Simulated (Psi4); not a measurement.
# SiCl4 (silicon tetrachloride): MP3/cc-pVDZ

Aim: the energy change on altering one bond length of SiCl4 (silicon tetrachloride) at MP3/cc-pVDZ, from 2 runs. 

The calculation is run with Psi4 1.11.

**Experimental background.**

Silicon tetrachloride is a tetrahedral molecule, described here mainly in the gas phase by values compiled in reference works, which serve for orientation rather than as fine tests. The Si–Cl bond length is 202.0 pm [5].

Photoelectron spectroscopy of the valence shell gives an adiabatic ionisation energy of 11.79 ± 0.01 eV for the 1t₁ orbital [1]. The vertical value for the same orbital is 12.12 ± 0.02 eV [1], which is 0.33 eV higher, so the two should not be interchanged in a comparison. Further vertical energies include 13.03 ± 0.03 eV for 3t₂, 15.27 ± 0.01 eV for 2t₂ and 18.10 ± 0.02 eV for 2a₁ [1].

In the core region, the Si 2p binding energy of the gas is 110.3 eV, also from photoelectron spectroscopy [7]. Spin–orbit coupling, absent from a scalar-relativistic calculation, places 2p₃/₂ roughly 0.2 eV below the weighted mean of the Si 2p level and 2p₁/₂ roughly 0.4 eV above it.

The compiled vibrational frequencies, which probably come from Raman spectra of the liquid, are 150 cm⁻¹ for the doubly degenerate bend, 221 cm⁻¹ for the triply degenerate bend and 424 cm⁻¹ for the symmetric stretch [8]. For the triply degenerate stretch the same compilation gives 608 cm⁻¹ [8], an older value that is low beside the usual gas-phase one near 620 cm⁻¹.

The enthalpy of formation of the gas from the elements is tabulated as −657.0 kJ/mol [2] and as −662.75 kJ/mol [3], a difference of 5.75 kJ/mol. An older compiled value at 298.15 K, −150 ± 1 kcal/mol [4], is about 30 to 35 kJ/mol less negative than these, well outside its stated uncertainty, and is doubtful.

The tabulated mean Si–Cl bond energy is 381 kJ/mol [6], which is low beside the mean of roughly 400 kJ/mol that follows from the first two formation enthalpies above. It is also well below the energy needed to remove the first chlorine atom from SiCl₄ and is not to be compared with a calculated first dissociation energy.

Sources

[1] a printed reference work, on photoelectron ionization energies of small inorganic molecules
[2] a printed reference work, on standard thermodynamic data of inorganic and organic substances
[3] a printed reference work, on thermochemical and exergy tables of inorganic chemicals
[4] a printed reference work, on thermodynamic tables of gaseous halides and elements
[5] a printed reference work, on bond lengths and angles of period 3 molecules
[6] a printed reference work, on properties and production of silicon halides
[7] a printed reference work, on core-level binding energies from photoelectron spectroscopy
[8] a printed reference work, on molecular constants of gaseous chlorine compounds

This is context; the session makes no direct comparison.

**1. The system as given**

The species is SiCl4 (5 atoms), meant as a singlet with charge 0. As SMILES, `Cl[Si](Cl)(Cl)Cl`. The coordinates come from a PBE0-D4/def2-TZVP relaxation.

Bond lengths: Cl1–Si2 2.021 Å, Si2–Cl3 2.022 Å, Si2–Cl4 2.022 Å, Si2–Cl5 2.021 Å. Angles: Cl1–Si2–Cl3 109.5°, Cl1–Si2–Cl4 109.5°, Cl1–Si2–Cl5 109.5°, Cl3–Si2–Cl4 109.5°, Cl3–Si2–Cl5 109.5°, Cl4–Si2–Cl5 109.5°.

**2. A single-point energy at MP3/cc-pVDZ**

The input, calc.in:

```
memory 1600 mb

molecule geom {
  0 1
  Cl    -0.962600    -0.087600     1.762300
  Si     0.010000    -0.014700    -0.008300
  Cl     1.655400    -1.185900     0.078100
  Cl    -1.212100    -0.676900    -1.476100
  Cl     0.559300     1.891400    -0.397500
  symmetry c1
}

set {
  basis           cc-pVDZ
  reference       rhf
  puream          true
  e_convergence   1e-09
  d_convergence   1e-08
  scf_type        pk
  num_frozen_docc 25
  mp_type         conv
}

energy('mp3')
print_variables()
```

On the command line:

```bash
psi4 calc.in calc.out -n 1
```

calc.out:

```text
[...]
  Running in c1 symmetry.
[...]
  Nuclear repulsion =  527.177977359409056
[...]
  Multiplicity = 1
[...]
  Nalpha       = 41
  Nbeta        = 41
[...]
    Number of basis functions: 90
[...]
   @RHF iter   1: -2127.09963853789532    1.44458e-01   3.07331e-03 ADIIS/DIIS
[...]
   @RHF iter   9: -2127.14961499193623   -6.82121e-12   3.08125e-09 DIIS
[...]
    Orbital Energies [Eh]
    ---------------------
    Doubly Occupied:
       1A   -104.859471     2A   -104.859467     3A   -104.859462
       4A   -104.859460     5A    -68.962033     6A    -10.588997
       7A    -10.588991     8A    -10.588985     9A    -10.588982
      10A     -8.056108    11A     -8.056105    12A     -8.056099
      13A     -8.056096    14A     -8.053259    15A     -8.053259
      16A     -8.053256    17A     -8.053256    18A     -8.053251
      19A     -8.053250    20A     -8.053248    21A     -8.053248
      22A     -6.296606    23A     -4.403576    24A     -4.403576
      25A     -4.403575    26A     -1.183281    27A     -1.124080
      28A     -1.124072    29A     -1.124067    30A     -0.728236
      31A     -0.603375    32A     -0.603370    33A     -0.603368
      34A     -0.526392    35A     -0.526390    36A     -0.504894
[...]
  @RHF Final Energy: -2127.14961499193623
   => Energetics <=
    Nuclear Repulsion Energy =            527.1779773594090557
    One-Electron Energy =               -3992.6583403814938720
    Two-Electron Energy =                1338.3307480301489250
    Total Energy =                      -2127.1496149919357777
[...]
 Multipole Moments:
 ------------------------------------------------------------------------------------
     Multipole            Electronic (a.u.)      Nuclear  (a.u.)        Total (a.u.)
 ------------------------------------------------------------------------------------
 L = 1.  Multiply by 2.5417464519 to convert [e a0] to [Debye]
 Dipole X            :         -0.0000412            0.0000000           -0.0000412
 Dipole Y            :          0.0001126            0.0000314            0.0001440
 Dipole Z            :          0.0000568           -0.0000000            0.0000568
 Magnitude           :                                                    0.0001602
[...]
	SCS-MP2 Total Energy (a.u.)        : -2127.74568081426332
	SOS-MP2 Total Energy (a.u.)        : -2127.73276515533962
[...]
	SOS-PI-MP2 Total Energy (a.u.)     : -2127.77762286021652
[...]
	MP2 Total Energy (a.u.)            : -2127.77151213211255
[...]
	SCS-MP3 Total Energy (a.u.)        : -2127.75673182663695
[...]
	MP3 Total Energy (a.u.)            : -2127.81571618160706
[...]
```

Run time: 51 s. Hardware: 1 thread of Intel Xeon 6975P-C (Granite Rapids), shared host; peak memory 0.51 GiB.

**3. The distorted shape, same level**

The input, calc.inp:

```
memory 1600 MB

molecule system {
  0 1
  Cl    -3.06469358    -4.48798427     4.21284960
  Si    -1.22674595    -4.35022324     0.86690052
  Cl     1.88260942    -6.56347048     1.03017286
  Cl    -3.53618025    -5.60159988    -1.90683948
  Cl     1.05692382     3.57422799    -0.75116613
  units au
  symmetry c1
  no_reorient
  no_com
}

set basis cc-pVDZ
set puream true
set e_convergence 1e-09
set d_convergence 1e-08
set scf_type pk
set num_frozen_docc 25
set mp_type conv

e = energy("mp3")
```

On the command line:

```bash
psi4 -n 1 calc.inp calc.out
```

calc.out:

```text
[...]
  Running in c1 symmetry.
[...]
  Nuclear repulsion =  438.174539507943052
[...]
  Multiplicity = 1
[...]
  Nalpha       = 41
  Nbeta        = 41
[...]
    Number of basis functions: 90
[...]
   @RHF iter   1: -2126.76885338151578   -1.87774e-01   4.67866e-03 DIIS/ADIIS
[...]
   @RHF iter  14: -2126.92100209653699   -1.31877e-11   5.48408e-09 DIIS
[...]
    Orbital Energies [Eh]
    ---------------------
    Doubly Occupied:
       1A   -104.932114     2A   -104.932110     3A   -104.932108
       4A   -104.728345     5A    -69.047430     6A    -10.660163
       7A    -10.660156     8A    -10.660153     9A    -10.447713
      10A     -8.127185    11A     -8.127180    12A     -8.127177
      13A     -8.124169    14A     -8.124164    15A     -8.124162
      16A     -8.123986    17A     -8.123981    18A     -8.123979
      19A     -7.914608    20A     -7.912437    21A     -7.912437
      22A     -6.378967    23A     -4.485040    24A     -4.484731
      25A     -4.484731    26A     -1.233276    27A     -1.186798
      28A     -1.186791    29A     -0.934143    30A     -0.778174
      31A     -0.653849    32A     -0.653847    33A     -0.608994
      34A     -0.575330    35A     -0.575328    36A     -0.549761
[...]
  @RHF Final Energy: -2126.92100209653699
   => Energetics <=
    Nuclear Repulsion Energy =            438.1745395079430523
    One-Electron Energy =               -3812.7272208673421119
    Two-Electron Energy =                1247.6316792628622352
    Total Energy =                      -2126.9210020965369949
[...]
 Multipole Moments:
 ------------------------------------------------------------------------------------
     Multipole            Electronic (a.u.)      Nuclear  (a.u.)        Total (a.u.)
 ------------------------------------------------------------------------------------
 L = 1.  Multiply by 2.5417464519 to convert [e a0] to [Debye]
 Dipole X            :         78.2239380          -79.4172333           -1.1932954
 Dipole Y            :        279.1026069         -283.2431782           -4.1405713
 Dipole Z            :        -55.2363755           56.0818937            0.8455182
 Magnitude           :                                                    4.3912624
[...]
	SCS-MP2 Total Energy (a.u.)        : -2127.55690396517866
	SOS-MP2 Total Energy (a.u.)        : -2127.54688043318401
[...]
	SOS-PI-MP2 Total Energy (a.u.)     : -2127.59502492061847
[...]
	MP2 Total Energy (a.u.)            : -2127.57695102916796
[...]
	SCS-MP3 Total Energy (a.u.)        : -2127.56648977459690
[...]
	MP3 Total Energy (a.u.)            : -2127.61529426684092
[...]
```

Run time: 45 s. Hardware: 1 thread of Intel Xeon 6975P-C (Granite Rapids), shared host; peak memory 0.5 GiB.

**4. Outcome**

At MP3/cc-pVDZ, 25 core orbitals frozen:

```
                                                           quantity           value
                                          first shape: total energy  -2127.81572 Eh
                   first shape: HOMO energy (Hartree–Fock orbitals)       -12.91 eV
                   first shape: LUMO energy (Hartree–Fock orbitals)         3.58 eV
                 first shape: HOMO–LUMO gap (Hartree–Fock orbitals)        16.49 eV
          first shape: correlation energy (25 core orbitals frozen)      -666.1 mEh
                                      distorted shape: total energy  -2127.61529 Eh
               distorted shape: HOMO energy (Hartree–Fock orbitals)        -8.36 eV
               distorted shape: LUMO energy (Hartree–Fock orbitals)        -3.82 eV
             distorted shape: HOMO–LUMO gap (Hartree–Fock orbitals)         4.55 eV
      distorted shape: correlation energy (25 core orbitals frozen)      -694.3 mEh
energy change with the Si2–Cl5 bond stretched from 2.021 to 4.447 Å        5.454 eV
```

In words: One bond (distorted shape) is far stretched, which a spin-restricted single reference describes badly; perturbation theory on it can break down and give far too much correlation. With the Si2–Cl5 bond stretched from 2.021 to 4.447 Å the energy rises by 5.45 eV (526 kJ/mol). The first shape isn't relaxed at this level, so the change isn't measured from a minimum. A restricted reference can't describe the breaking bond well at this length.
